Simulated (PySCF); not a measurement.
**GeO (SMILES [O]=[Ge]) at CISD/STO-3G**

What is the vertical ionisation energy of GeO at CISD/STO-3G? The job is set up through a Python script.

Program for the calculation: PySCF 2.14.0.

13 further runs of the same task are left out: 6 that didn't finish, 7 set aside as unsound or not needed.

**Experimental background.**

Germanium monoxide is a closed-shell diatomic with ten valence electrons, isovalent with CO and SiO, and it has a short, strong and polar multiple bond.

The equilibrium Ge–O distance in the X ¹Σ⁺ ground state, compiled from spectroscopy, is 1.625 Å [2]. Two other reference works give 1.651 Å [3] and 1.650 Å [4] for the gaseous molecule. These are old values, too long by about 0.03 Å, and the shorter distance is the one to set beside a computed equilibrium geometry.

The harmonic wavenumber ωₑ of the ground state is 986.49 cm⁻¹, also a compiled spectroscopic value [2]. The observed stretching fundamental of ⁷⁴Ge¹⁶O in an inert gas matrix is 973 cm⁻¹ [5]. The two are different quantities: anharmonicity lowers the fundamental by roughly 9 cm⁻¹, and the matrix can shift it further. A harmonic calculation therefore belongs beside ωₑ.

For the strength of the bond, reference works give 669 kJ/mol [6] and, in an older compilation, a dissociation energy of 6.89 eV [7]; on a common scale they differ by about 4 kJ/mol. Both are somewhat higher than the later accepted value of roughly 660 kJ/mol. The polarity of the bond appears in a total dipole moment of 3.282 D for the gaseous molecule [1].

The compiled standard entropy of the gas, 219.91 J/(mol K) [8], is an old value, lower than later tables by about 4 J/(mol K).

Sources

[1] a printed reference work, on electric dipole moments of small molecules
[2] a printed reference work, on spectroscopic constants of ground-state diatomic molecules
[3] a printed reference work, on bond energies and lengths of gaseous monoxides
[4] a printed reference work, on bond properties of heteronuclear diatomic molecules
[5] a printed reference work, on vibrational frequencies of diatomic molecules and radicals
[6] a printed reference work, on melting points, boiling points and bond dissociation energies
[7] a printed reference work, on electron affinities and diatomic molecule dissociation energies
[8] a printed reference work, on germanium electrode potentials and thermodynamic data

This is context; the session makes no direct comparison.

### Step 1. The structure to begin with

GeO has 2 atoms, charge 0, and is taken as a singlet. SMILES: `[O]=[Ge]`. Geometry: a GFN2-xTB relaxation, a rough one for these elements and not checked as a minimum.

Bond lengths: O1–Ge2 1.576 Å.

### Step 2. A single-point energy at CISD/STO-3G

input.xyz

```xyz
2
GeO
O      0.000000     0.000000     0.000000
Ge     0.000000     0.000000     1.576490
```

calc.py

```python
# GeO
from pyscf import gto, scf, ci

system = gto.M(
    atom='input.xyz',
    verbose=3,
    basis='sto-3g',
    charge=0,
    max_memory=1860,
)

hf = scf.RHF(system)
hf.conv_tol = 1e-10
hf.kernel()
if not hf.converged:
    hf = hf.newton().run(hf.mo_coeff, hf.mo_occ)

cisd = ci.CISD(hf, frozen=10)
cisd.kernel()
e_final = cisd.e_tot
print('Final energy', e_final)
```

Started as:

```sh
OMP_NUM_THREADS=1 python calc.py
```

Log:

```text
converged SCF energy = -2125.55931224429
E(RCISD) = -2125.691668069897  E_corr = -0.1323558256118975
Final energy -2125.6916680698973
```

It took 0.52 s on 1 thread of Intel Xeon Platinum 8488C (Sapphire Rapids), shared host; peak memory 0.1 GiB.

### Step 3. The doublet cation, same level

calc.py

```python
from pyscf import gto, scf, ci

mol = gto.M(
    atom='O 0.000000 0.000000 0.000000; Ge 0.000000 0.000000 1.576490',
    max_memory=1860,
    spin=1,
    basis='sto-3g',
    verbose=4,
    charge=1,
)

hf = scf.UHF(mol)
hf.conv_tol = 1e-10
hf.kernel()
if not hf.converged:
    hf = hf.newton().run(hf.mo_coeff, hf.mo_occ)

cisd = ci.CISD(hf, frozen=10)
cisd.kernel()
e_final = cisd.e_tot
print(f'total energy: {e_final:.8f} hartree')
```

Started as:

```sh
OMP_NUM_THREADS=1 python calc.py
```

Log:

```text
PySCF version 2.14.0

[INPUT] num. atoms = 2
[INPUT] num. electrons = 39
[INPUT] charge = 1
[INPUT] spin (= nelec alpha-beta = 2S) = 1
[INPUT] symmetry False subgroup None
[INPUT] Mole.unit = angstrom
[INPUT] Symbol           X                Y                Z      unit          X                Y                Z       unit  Magmom
[INPUT]  1 O      0.000000000000   0.000000000000   0.000000000000 AA    0.000000000000   0.000000000000   0.000000000000 Bohr   0.0
[INPUT]  2 Ge     0.000000000000   0.000000000000   1.576490000000 AA    0.000000000000   0.000000000000   2.979134338116 Bohr   0.0

nuclear repulsion = 85.9310024139195
number of shells = 11
number of NR pGTOs = 69
number of NR cGTOs = 23
basis = sto-3g
ecp = {}

******** <class 'pyscf.scf.uhf.UHF'> ********
method = UHF
initial guess = minao
damping factor = 0
level_shift factor = 0
DIIS = <class 'pyscf.scf.diis.CDIIS'>
diis_start_cycle = 1
diis_space = 8
diis_damp = 0
SCF conv_tol = 1e-10
SCF conv_tol_grad = None
SCF max_cycles = 50
direct_scf = True
direct_scf_tol = 1e-13
number electrons alpha = 20  beta = 19
Set gradient conv threshold to 1e-05
init E= -2122.80355961439
[... the frontier-level lines of each cycle are left out ...]

cycle= 1 E= -2125.20347732438  delta_E= -2.4  |g|= 0.336  |ddm|= 1.52
cycle= 2 E= -2125.13751730316  delta_E= 0.066  |g|= 0.53  |ddm|= 0.971
cycle= 3 E= -2125.30318461489  delta_E= -0.166  |g|= 0.0564  |ddm|= 0.523
cycle= 4 E= -2125.31137328159  delta_E= -0.00819  |g|= 0.0361  |ddm|= 0.176
cycle= 5 E= -2125.31756554885  delta_E= -0.00619  |g|= 0.0288  |ddm|= 0.165
cycle= 6 E= -2125.32403813403  delta_E= -0.00647  |g|= 0.0136  |ddm|= 0.258
cycle= 7 E= -2125.32520619783  delta_E= -0.00117  |g|= 0.00462  |ddm|= 0.156
cycle= 8 E= -2125.32520486825  delta_E= 1.33e-06  |g|= 0.00488  |ddm|= 0.0452
cycle= 9 E= -2125.32524045075  delta_E= -3.56e-05  |g|= 0.00397  |ddm|= 0.0084
cycle= 10 E= -2125.32530295576  delta_E= -6.25e-05  |g|= 0.00231  |ddm|= 0.0245
cycle= 11 E= -2125.32532433312  delta_E= -2.14e-05  |g|= 0.000631  |ddm|= 0.0145
cycle= 12 E= -2125.32532567255  delta_E= -1.34e-06  |g|= 5.59e-05  |ddm|= 0.00397
cycle= 13 E= -2125.32532568687  delta_E= -1.43e-08  |g|= 9.3e-06  |ddm|= 0.000481
cycle= 14 E= -2125.325325687  delta_E= -1.33e-10  |g|= 2.1e-06  |ddm|= 3.51e-05
cycle= 15 E= -2125.32532568701  delta_E= -1.27e-11  |g|= 3e-07  |ddm|= 1.19e-05
Extra cycle  E= -2125.32532568701  delta_E=    0  |g|= 1.27e-07  |ddm|= 6.57e-07
converged SCF energy = -2125.32532568701  <S^2> = 0.80187131  2S+1 = 2.0512156

******** <class 'pyscf.ci.ucisd.UCISD'> ********
CISD nocc = (np.int64(10), np.int64(9)), nmo = (13, 13)
frozen orbitals 10
max_cycle = 50
direct = 0
conv_tol = 1e-09
max_cycle = 50
max_space = 12
lindep = 0
nroots = 1
Init t2, MP2 energy = -0.0830386432251439
UCISD converged
E(UCISD) = -2125.432626261388  E_corr = -0.1073005743741462
total energy: -2125.43262626 hartree
```

It took 0.62 s on 1 thread of Intel Xeon Platinum 8488C (Sapphire Rapids), shared host; peak memory 0.1 GiB.

### Step 4. What came out

Level: CISD/STO-3G, 10 core orbitals frozen.

| quantity | value |
| --- | --- |
| singlet GeO: total energy | -2125.69167 Eh |
| singlet GeO: dipole moment (Hartree–Fock density) | 1.43 D |
| singlet GeO: HOMO energy (Hartree–Fock orbitals) | -7.74 eV |
| singlet GeO: LUMO energy (Hartree–Fock orbitals) | 6.52 eV |
| singlet GeO: HOMO–LUMO gap (Hartree–Fock orbitals) | 14.26 eV |
| singlet GeO: correlation energy (10 core orbitals frozen) | -132.4 mEh |
| doublet cation: total energy | -2125.43263 Eh |
| doublet cation: HOMO energy (Hartree–Fock orbitals) (highest over α and β) | -18.29 eV |
| doublet cation: LUMO energy (Hartree–Fock orbitals) (lowest over α and β) | -4.53 eV |
| doublet cation: correlation energy (10 core orbitals frozen) | -107.3 mEh |
| doublet cation: ⟨S²⟩ of the reference determinant | 0.802 |
| vertical ionisation energy (to the doublet cation) | 7.049 eV |

What this shows: Removing an electron at fixed nuclei costs 7.05 eV (680 kJ/mol). In a minimal basis such a difference can be off by several eV, whatever the method.
